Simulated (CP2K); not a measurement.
# HI (SMILES I): TPSSh/TZVP-MOLOPT-PBE0-GTH (core potential, admm exchange OPTX, admm type ADMMQ, ngrids 4), part 2 of 2

CP2K 2026.2. Earlier steps stand in the parts before.

### Step 3. The distorted shape at the same level

Contents of run.inp:

```
&GLOBAL
 PROJECT run
 RUN_TYPE ENERGY_FORCE
 PRINT_LEVEL MEDIUM
&END

&FORCE_EVAL
 METHOD QUICKSTEP
 &DFT
  BASIS_SET_FILE_NAME BASIS_MOLOPT_UZH
  BASIS_SET_FILE_NAME BASIS_ADMM_UZH
  POTENTIAL_FILE_NAME POTENTIAL_UZH
  ! Quickstep
  &QS
   METHOD GPW
   EPS_DEFAULT 1.0E-10
  &END
  ! real-space grids
  &MGRID
   CUTOFF 500
   REL_CUTOFF 60
   NGRIDS 4
  &END
  &POISSON
   PERIODIC NONE
   POISSON_SOLVER MULTIPOLE
  &END
  &SCF
   SCF_GUESS ATOMIC
   EPS_SCF 5.0E-07
   MAX_SCF 30
   &OT
    MINIMIZER DIIS
    PRECONDITIONER FULL_ALL
   &END
   &OUTER_SCF
    EPS_SCF 5.0E-07
    MAX_SCF 5
   &END
  &END
  ! functional
  &XC
   &XC_FUNCTIONAL
    &HYB_MGGA_XC_TPSSH
    &END
   &END
   &HF
    FRACTION 0.1
    &SCREENING
     EPS_SCHWARZ 1.0E-09
    &END
    &MEMORY
     MAX_MEMORY 1050
    &END
   &END
  &END
  &AUXILIARY_DENSITY_MATRIX_METHOD
   ADMM_TYPE ADMMQ
   EXCH_CORRECTION_FUNC OPTX
  &END
  ! extra output
  &PRINT
   &MOMENTS
    PERIODIC F
    REFERENCE COM
    MAX_MOMENT 1
   &END
   &MO_CUBES
    NLUMO 5
    NHOMO -1
    WRITE_CUBE F
   &END
   &HIRSHFELD OFF
   &END
  &END
 &END
 ! structure
 &SUBSYS
  &CELL
   ABC 8.5 7.5 7.8
   PERIODIC NONE
  &END
  &COORD
   I      3.497690     4.020387     3.519170
   H      5.002310     3.479613     4.280830
  &END
  &KIND I
   BASIS_SET ORB TZVP-MOLOPT-PBE0-GTH-q7
   BASIS_SET AUX_FIT admm-dz-q7
   POTENTIAL GTH-PBE0-q7
  &END
  &KIND H
   BASIS_SET ORB TZVP-MOLOPT-PBE0-GTH-q1
   BASIS_SET AUX_FIT admm-dz-q1
   POTENTIAL GTH-PBE0-q1
  &END
 &END
 &PRINT
  &FORCES ON
  &END
 &END
&END
```

Command:

```sh
$ OMP_NUM_THREADS=1 cp2k.psmp run.inp > run.out
```

The program printed:

```text
CP2K| version string:                                       CP2K version 2026.2
 CP2K| Input file name                                                   run.inp

 GLOBAL| Basis set file name                                    BASIS_MOLOPT_UZH
 GLOBAL| Potential file name                                       POTENTIAL_UZH
 GLOBAL| Coordinate file name                                      __STD_INPUT__
 GLOBAL| Method name                                                        CP2K
 GLOBAL| Project name                                                        run
 GLOBAL| Run type                                                   ENERGY_FORCE
 GLOBAL| FFT library                                                       FFTW3
 GLOBAL| Diagonalization library                                       ScaLAPACK
 GLOBAL| Global print level                                               MEDIUM
 GLOBAL| Total number of message passing processes                             1
 GLOBAL| Number of threads for this process                                    1
 GLOBAL| CPU model name                                                  UNKNOWN

 CELL| Volume [angstrom^3]:                                           497.250000
 CELL| Vector a [angstrom]:       8.500     0.000     0.000   |a| =     8.500000
 CELL| Vector b [angstrom]:       0.000     7.500     0.000   |b| =     7.500000
 CELL| Vector c [angstrom]:       0.000     0.000     7.800   |c| =     7.800000
 CELL| Angle (b,c), alpha [degree]:                                    90.000000
 CELL| Angle (a,c), beta  [degree]:                                    90.000000
 CELL| Angle (a,b), gamma [degree]:                                    90.000000
 CELL| Numerically orthorhombic:                                             YES
 CELL| Periodicity                                                          NONE

 GENERATE|  Preliminary Number of Bonds generated:                             0
 GENERATE|  Achieved consistency in connectivity generation.

 PW_GRID| Information for grid number                                          1
 PW_GRID| Cutoff [a.u.]                                                     44.1
 PW_GRID| spherical cutoff:                                                   NO
 PW_GRID|   Bounds   1              0      49                Points:          50
 PW_GRID|   Bounds   2              0      49                Points:          50
 PW_GRID|   Bounds   3              0      49                Points:          50
 PW_GRID| Volume element (a.u.^3)  0.2684E-01     Volume (a.u.^3)      3355.6094
 PW_GRID| Grid span                                                    HALFSPACE

 DFT| Spin restricted Kohn-Sham (RKS) calculation                            RKS
 DFT| Multiplicity                                                             1
 DFT| Number of spin states                                                    1
 DFT| Charge                                                                   0
 DFT| Self-interaction correction (SIC)                                       NO
 DFT| Cutoffs: density                                              1.000000E-10
 DFT|          gradient                                             1.000000E-10
 DFT|          tau                                                  1.000000E-10
 DFT|          cutoff_smoothing_range                               0.000000E+00
 DFT| XC density smoothing                                                  NONE
 DFT| XC derivatives                                                          PW

 FUNCTIONAL| HYB_MGGA_XC_TPSSH:
 FUNCTIONAL| {scale=1.000, spin-unpolarized}

 QS| Method:                                                                 GPW
 QS| Density plane wave grid type                        NON-SPHERICAL FULLSPACE
 QS| Number of grid levels:                                                    4
 QS| Density cutoff [a.u.]:                                                250.0
 QS| Multi grid cutoff [a.u.]: 1) grid level                               250.0
 QS|                           2) grid level                                83.3
 QS|                           3) grid level                                27.8
 QS|                           4) grid level                                 9.3
 QS| Grid level progression factor:                                          3.0
 QS| Relative density cutoff [a.u.]:                                        30.0
 QS| Interaction thresholds: eps_pgf_orb:                                1.0E-05
 QS|                         eps_filter_matrix:                          0.0E+00
 QS|                         eps_core_charge:                            1.0E-12
 QS|                         eps_rho_gspace:                             1.0E-10
 QS|                         eps_rho_rspace:                             1.0E-10
 QS|                         eps_gvg_rspace:                             1.0E-05
 QS|                         eps_ppl:                                    1.0E-02
 QS|                         eps_ppnl:                                   1.0E-07

 ADMM| Specific ADMM type specified                                        ADMMQ
 ADMM| Density matrix purification method                                   NONE
 ADMM| Orbital projection with charge constrain
 ADMM| eps_filter                                                0.000000000
 ADMM| Exchange functional in correction term                               OPTX

 ATOMIC KIND INFORMATION

  1. Atomic kind: I                                     Number of atoms:       1

     Orbital Basis Set                                   TZVP-MOLOPT-PBE0-GTH-q7

[... 159 lines left out ...]
  Step     Update method      Time    Convergence         Total energy    Change
[... 1 line left out ...]
  Decoupling Energy:                                               0.0007324839
[... 2 lines left out ...]
  Decoupling Energy:                                               0.0079666503
[... 1 line left out ...]
  Decoupling Energy:                                               0.0002091391
     3 OT DIIS     0.15E+00    2.4     0.18407364       -12.0155695242 -2.25E-01
  Decoupling Energy:                                               0.0000136767
     4 OT DIIS     0.15E+00    2.4     0.07103638       -12.0866375620 -7.11E-02
  Decoupling Energy:                                               0.0000628559
     5 OT DIIS     0.15E+00    2.4     0.03184032       -12.0962690883 -9.63E-03
  Decoupling Energy:                                               0.0002006135
     6 OT DIIS     0.15E+00    2.4     0.01655334       -12.0981022394 -1.83E-03
  Decoupling Energy:                                               0.0001150422
     7 OT DIIS     0.15E+00    2.4     0.00680946       -12.0984625471 -3.60E-04
  Decoupling Energy:                                               0.0001332991
     8 OT DIIS     0.15E+00    2.4     0.00029898       -12.0985539252 -9.14E-05
  Decoupling Energy:                                               0.0001345105
     9 OT DIIS     0.15E+00    2.4     0.00027568       -12.0985545540 -6.29E-07
  Decoupling Energy:                                               0.0001335697
    10 OT DIIS     0.15E+00    2.4     0.00001556       -12.0985547274 -1.73E-07
  Decoupling Energy:                                               0.0001335955
    11 OT DIIS     0.15E+00    2.4     0.00000417       -12.0985547292 -1.80E-09
  Decoupling Energy:                                               0.0001336028
    12 OT DIIS     0.15E+00    2.5     0.00000075       -12.0985547294 -2.01E-10
  Decoupling Energy:                                               0.0001336034
    13 OT DIIS     0.15E+00    2.5     0.00000028       -12.0985547294 -5.51E-12

  *** SCF run converged in    13 steps ***

  Electronic density on regular grids:         -8.0000000006       -0.0000000006
  Core density on regular grids:                7.9999999985       -0.0000000015
  Total charge density on r-space grids:       -0.0000000021
  Total charge density g-space grids:          -0.0000000021

  Overlap energy of the core charge distribution:               0.00000003186041
  Self energy of the core charge distribution:                -26.25084986947963
  Core Hamiltonian energy:                                      5.32184185959364
  Hartree energy:                                              11.38071044512983
  Exchange-correlation energy:                                 -2.32130895978037
  Hartree-Fock Exchange energy:                                -0.22894823677324

  Total energy:                                               -12.09855472944936

  outer SCF iter =    1 RMS gradient =   0.28E-06 energy =        -12.0985547294
  outer SCF loop converged in   1 iterations or   13 steps

 !-----------------------------------------------------------------------------!
                     Mulliken Population Analysis

 #  Atom  Element  Kind  Atomic population                           Net charge
       1     I        1          7.077130                             -0.077130
       2     H        2          0.922870                              0.077130
 # Total charge                              8.000000                  0.000000

 !-----------------------------------------------------------------------------!

 ELECTRIC/MAGNETIC MOMENTS
  Reference Point [Bohr]              6.63208134      7.58937777      6.66160932
  Charges
    Electronic=     -8.00000000    Core=     8.00000000    Total=     0.00000000
  Dipoles are based on the traditional operator.
  Dipole moment [Debye]
    X=  0.4497432E+00 Y= -0.1624469E+00 Z=  0.2281249E+00  Total=      0.5298103

  Eigenvalues of the occupied subspace spin            1
 ---------------------------------------------
      -0.67944393     -0.38440468     -0.26532052     -0.26519946
 Fermi Energy [eV] :   -7.216444

  Using OT eigensolver for additional unoccupied orbitals spin            1
  Lowest Eigenvalues of the unoccupied subspace spin            1
 -----------------------------------------------------
 OT| Eigensolver reached convergence in 197 iterations
      -0.07009288      0.11212976      0.17180362      0.17613696
       0.17624959

 HOMO - LUMO gap [eV] :    5.309120
  Decoupling Energy:                                               0.0001336025

 ENERGY| Total FORCE_EVAL ( QS ) energy [hartree]            -12.098554729449935

 FORCES| Atomic forces [hartree/bohr]
 FORCES|   Atom     x               y               z               |f|
 FORCES|      1  3.52483554E-02 -1.25828758E-02  1.77390418E-02   4.14179783E-02
 FORCES|      2 -3.52265980E-02  1.26035313E-02 -1.77202910E-02   4.13977164E-02
 FORCES| Sum     2.17573874E-05  2.06554831E-05  1.87507910E-05
 FORCES| Total atomic force                                       3.53783133E-05

 MEMORY| Estimated peak process memory [MiB]                                 819

 -------------------------------------------------------------------------------
 ----                             MULTIGRID INFO                            ----
 -------------------------------------------------------------------------------
 count for grid        1:           2270          cutoff [a.u.]          250.00
 count for grid        2:           4230          cutoff [a.u.]           83.33
 count for grid        3:           2384          cutoff [a.u.]           27.78
 count for grid        4:            972          cutoff [a.u.]            9.26
 total gridlevel count  :           9856

 -------------------------------------------------------------------------------
 -                                                                             -
 -                                T I M I N G                                  -
 -                                                                             -
 -------------------------------------------------------------------------------
 SUBROUTINE                       CALLS  ASD         SELF TIME        TOTAL TIME
                                MAXIMUM       AVERAGE  MAXIMUM  AVERAGE  MAXIMUM
 CP2K                                 1  1.0    0.092    0.092   35.389   35.389
 qs_forces                            1  2.0    0.000    0.000   34.824   34.824
 qs_energies                          1  3.0    0.000    0.000   32.568   32.568
 scf_env_do_scf                       1  4.0    0.000    0.000   31.679   31.679
 rebuild_ks_matrix                   14  6.8    0.000    0.000   31.537   31.537
 qs_ks_build_kohn_sham_matrix        14  7.8    0.002    0.002   31.537   31.537
 scf_env_do_scf_inner_loop           13  5.0    0.001    0.001   29.319   29.319
 qs_ks_update_qs_env                 14  6.0    0.000    0.000   29.282   29.282
 qs_vxc_create                       28  8.8    0.001    0.001   26.856   26.856
 xc_vxc_pw_create                    28  9.8    0.202    0.202   26.856   26.856
 xc_rho_set_and_dset_create          28 10.8    0.136    0.136   21.692   21.692
 xc_functional_eval                  42 11.8    1.011    1.011   18.845   18.845
 libxc_lda_eval                      14 12.8   17.834   17.834   17.834   17.834
 fft_wrap_pw1pw2                    589 11.4    0.009    0.009   12.324   12.324
 fft_wrap_pw1pw2_250                337 12.7    0.099    0.099   11.774   11.774
 -------------------------------------------------------------------------------

 -------------------------------------------------------------------------------
```

Wall time 36 s (1 thread of Arm Neoverse V2, shared host); peak memory 0.8 GiB.

### Step 4. What came out

The summary covers parts 1 to 2.

At TPSSh/TZVP-MOLOPT-PBE0-GTH (core potential, admm exchange OPTX, admm type ADMMQ, ngrids 4):

| quantity | value |
| --- | --- |
| first shape: total energy | -12.10533 Eh |
| first shape: dipole moment | 0.52 D |
| first shape: HOMO energy | -7.24 eV |
| first shape: LUMO energy | -0.90 eV |
| first shape: HOMO–LUMO gap | 6.34 eV |
| first shape: largest force on an atom | 0.127 eV/Å |
| distorted shape: total energy | -12.09855 Eh |
| distorted shape: dipole moment | 0.53 D |
| distorted shape: HOMO energy | -7.22 eV |
| distorted shape: LUMO energy | -1.91 eV |
| distorted shape: HOMO–LUMO gap | 5.31 eV |
| distorted shape: largest force on an atom | 2.130 eV/Å |
| energy change with the I1–H2 bond stretched from 1.610 to 1.771 Å | 0.184 eV |

With the I1–H2 bond stretched from 1.610 to 1.771 Å the energy rises by 0.18 eV (17.8 kJ/mol). The first shape isn't relaxed at this level, so the change isn't measured from a minimum.
